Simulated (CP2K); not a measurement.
# A workflow on C5H5N (pyridine), part 2 of 2

CP2K 2026.2. The steps go on from the part before.

## Step 5: Energy and forces at B3LYP/6-311G(d,p) (run 9)

File molecule.inp:

```
&GLOBAL
    PROJECT molecule
    RUN_TYPE ENERGY_FORCE
    PRINT_LEVEL MEDIUM
&END GLOBAL
&FORCE_EVAL
    METHOD Quickstep
    &DFT
        BASIS_SET_FILE_NAME ./6_311gss.basis
        POTENTIAL_FILE_NAME POTENTIAL
        &QS
            METHOD GAPW
            EPS_DEFAULT 1.0E-10
        &END QS
        &MGRID
            CUTOFF 280
            REL_CUTOFF 50
            NGRIDS 4
        &END MGRID
        # no periodic images
        &POISSON
            PERIODIC NONE
            POISSON_SOLVER MULTIPOLE
        &END POISSON
        &SCF
            SCF_GUESS ATOMIC
            EPS_SCF 1.0E-06
            MAX_SCF 100
            ADDED_MOS 10
            &DIAGONALIZATION
                ALGORITHM STANDARD
            &END DIAGONALIZATION
            &MIXING
                METHOD DIRECT_P_MIXING
                ALPHA 0.4
            &END MIXING
        &END SCF
        # functional
        &XC
            &XC_FUNCTIONAL
                &HYB_GGA_XC_B3LYP
                &END HYB_GGA_XC_B3LYP
            &END XC_FUNCTIONAL
            &HF
                FRACTION 0.2
                &SCREENING
                    EPS_SCHWARZ 1.0E-09
                &END SCREENING
                &MEMORY
                    MAX_MEMORY 1750
                &END MEMORY
            &END HF
        &END XC
        # extra output
        &PRINT
            &MOMENTS
                PERIODIC F
                REFERENCE COM
                MAX_MOMENT 1
            &END MOMENTS
            &MO ON
                ENERGIES T
                OCCUPATION_NUMBERS T
                NDIGITS 6
                &EACH
                    QS_SCF 0
                &END EACH
                ADD_LAST NUMERIC
            &END MO
            &HIRSHFELD OFF
            &END HIRSHFELD
        &END PRINT
    &END DFT
    # atoms, cell and kinds
    &SUBSYS
        &CELL
            ABC 10.9 12.2 12.9
            PERIODIC NONE
        &END CELL
        &COORD
            C     -0.302785    -0.347455    -0.278993
            C     -0.057315    -0.548725     1.069847
            C      0.729615     0.377595     1.738417
            N      1.256195     1.440265     1.155767
            C      1.018205     1.626215    -0.130873
            C      0.246425     0.764835    -0.896573
            H     -1.275920    -1.462830    -1.173680
            H     -0.465515    -1.401515     1.590047
            H      0.950145     0.266545     2.792377
            H      1.469455     2.508565    -0.566133
            H      0.080765     0.959155    -1.945123
        &END COORD
        &TOPOLOGY
            &CENTER_COORDINATES
            &END CENTER_COORDINATES
        &END TOPOLOGY
        &KIND C
            BASIS_SET 6-311Gss
            POTENTIAL ALL
        &END KIND
        &KIND N
            BASIS_SET 6-311Gss
            POTENTIAL ALL
        &END KIND
        &KIND H
            BASIS_SET 6-311Gss
            POTENTIAL ALL
        &END KIND
    &END SUBSYS
    # extra output
    &PRINT
        &FORCES ON
        &END FORCES
    &END PRINT
&END FORCE_EVAL
```

On the command line:

```sh
$ OMP_NUM_THREADS=2 cp2k.psmp -i molecule.inp > molecule.out 2>&1
```

Log, shortened:

```text
CP2K| version string:                                       CP2K version 2026.2
[...]
 GLOBAL| Method name                                                        CP2K
[...]
 GLOBAL| Run type                                                   ENERGY_FORCE
[...]
 DFT| Spin restricted Kohn-Sham (RKS) calculation                            RKS
 DFT| Multiplicity                                                             1
[...]
 DFT| Charge                                                                   0
[...]
 FUNCTIONAL| HYB_GGA_XC_B3LYP:
[...]
 QS| Method:                                                                GAPW
[...]
 QS| Density cutoff [a.u.]:                                                140.0
[...]
 QS| Relative density cutoff [a.u.]:                                        25.0
[...]
                             - Atoms:                                         11
[...]
                             - Spherical basis functions:                    138
[...]
 Number of electrons:                                                         42
[...]
     1 P_Mix/Diag. 0.40E+00    7.8     0.41661410      -249.7312578956 -2.50E+02
[...]
    14 DIIS/Diag.  0.27E-05    2.6     0.00000064      -248.2509541614 -2.79E-11
  *** SCF run converged in    14 steps ***
[...]
  Overlap energy of the core charge distribution:               0.00001164848335
  Self energy of the core charge distribution:               -200.41567963278760
  Core Hamiltonian energy:                                    -41.42362849042757
  Hartree energy:                                              76.42483376386902
  Exchange-correlation energy:                                -10.46521486235713
  Hartree-Fock Exchange energy:                                -6.83463914157604
[...]
  Dipole moment [Debye]
    X= -0.7793745E+00 Y= -0.8896731E+00 Z= -0.7128453E+00  Total=      1.3809747
  Decoupling Energy:                                               0.0000462305
 ENERGY| Total FORCE_EVAL ( QS ) energy [hartree]           -248.250954161385067
[...]
```

Wall time 68 s (2 threads of Arm Neoverse N1, shared host); peak memory 1.2 GiB.

## Step 6: The series

| run | level | cell | partner | energy (Eh) | dipole moment (D) | HOMO energy (eV) | LUMO energy (eV) | wall time |
| --- | --- | --- | --- | --- | --- | --- | --- | --- |
| 1 | B3LYP/STO-3G | (10.9, 12.2, 12.9) | bond moved | -245.055934 | 1.76 | -4.56 | 1.70 | 31 s |
| 2 | B3LYP/3-21G | (10.6, 12.1, 12.9) | base | -246.914035 | 2.21 | -6.50 | -0.42 | 26 s |
| 3 | B3LYP/3-21G | (10.9, 12.2, 12.9) | bond moved | -246.819305 | 1.57 | -6.63 | -1.01 | 30 s |
| 4 | B3LYP/6-31G | (10.6, 12.1, 12.9) | base | -248.216571 | 2.45 | -6.59 | -0.54 | 33 s |
| 5 | B3LYP/6-31G | (10.9, 12.2, 12.9) | bond moved | -248.121357 | 1.66 | -6.75 | -1.16 | 40 s |
| 6 | B3LYP/6-31G* (spherical functions) | (10.6, 12.1, 12.9) | base | -248.277244 | 2.14 | -6.77 | -0.50 | 48 s |
| 7 | B3LYP/6-31G* (spherical functions) | (10.9, 12.2, 12.9) | bond moved | -248.182988 | 1.35 | -6.91 | -1.14 | 47 s |
| 8 | B3LYP/6-311G** | (10.6, 12.1, 12.9) | base | -248.345628 | 2.14 | -6.99 | -0.82 | 62 s |
| 9 | B3LYP/6-311G** | (10.9, 12.2, 12.9) | bond moved | -248.250954 | 1.38 | -7.12 | -1.54 | 68 s |

## Step 7: Summary of results

The summary covers parts 1 to 2.

```
                                                                         quantity          value
                                              run 9, B3LYP/6-311G**: total energy  -248.25095 Eh
                                             run 9, B3LYP/6-311G**: dipole moment         1.38 D
                                               run 9, B3LYP/6-311G**: HOMO energy       -7.12 eV
                                               run 9, B3LYP/6-311G**: LUMO energy       -1.54 eV
                                             run 9, B3LYP/6-311G**: HOMO–LUMO gap        5.58 eV
                                  run 9, B3LYP/6-311G**: largest force on an atom     4.564 eV/Å
   energy change with the C1–H7 bond stretched from 1.081 to 1.730 Å, B3LYP/3-21G       2.578 eV
   energy change with the C1–H7 bond stretched from 1.081 to 1.730 Å, B3LYP/6-31G       2.591 eV
  energy change with the C1–H7 bond stretched from 1.081 to 1.730 Å, B3LYP/6-31G*       2.565 eV
energy change with the C1–H7 bond stretched from 1.081 to 1.730 Å, B3LYP/6-311G**       2.576 eV
```

What this shows: At B3LYP/3-21G: with the C1–H7 bond stretched from 1.081 to 1.730 Å the energy rises by 2.58 eV (59 kcal/mol). The first shape isn't relaxed at this level, so the change isn't measured from a minimum. At B3LYP/6-31G: with the C1–H7 bond stretched from 1.081 to 1.730 Å the energy rises by 2.59 eV (60 kcal/mol). At B3LYP/6-31G*: with the C1–H7 bond stretched from 1.081 to 1.730 Å the energy rises by 2.56 eV (247 kJ/mol). At B3LYP/6-311G**: with the C1–H7 bond stretched from 1.081 to 1.730 Å the energy rises by 2.58 eV (59 kcal/mol). Over runs 1, 3, 5, 7, 9 the dipole moment (its size) runs from 1.35 D (B3LYP/6-31G*) to 1.76 D (B3LYP/STO-3G). Over runs 1, 3, 5, 7, 9 the HOMO–LUMO gap runs from 5.58 eV (B3LYP/6-311G**) to 6.26 eV (B3LYP/STO-3G). In run 1 the basis is minimal, so the values are rough. In runs 1, 3, 5, 7, 9 a closed-shell determinant meets a far-stretched bond; if it breaks into open shells, such a determinant describes it badly, and no broken-symmetry solution was shown. All runs together took 6.4 min, the longest 68 s.
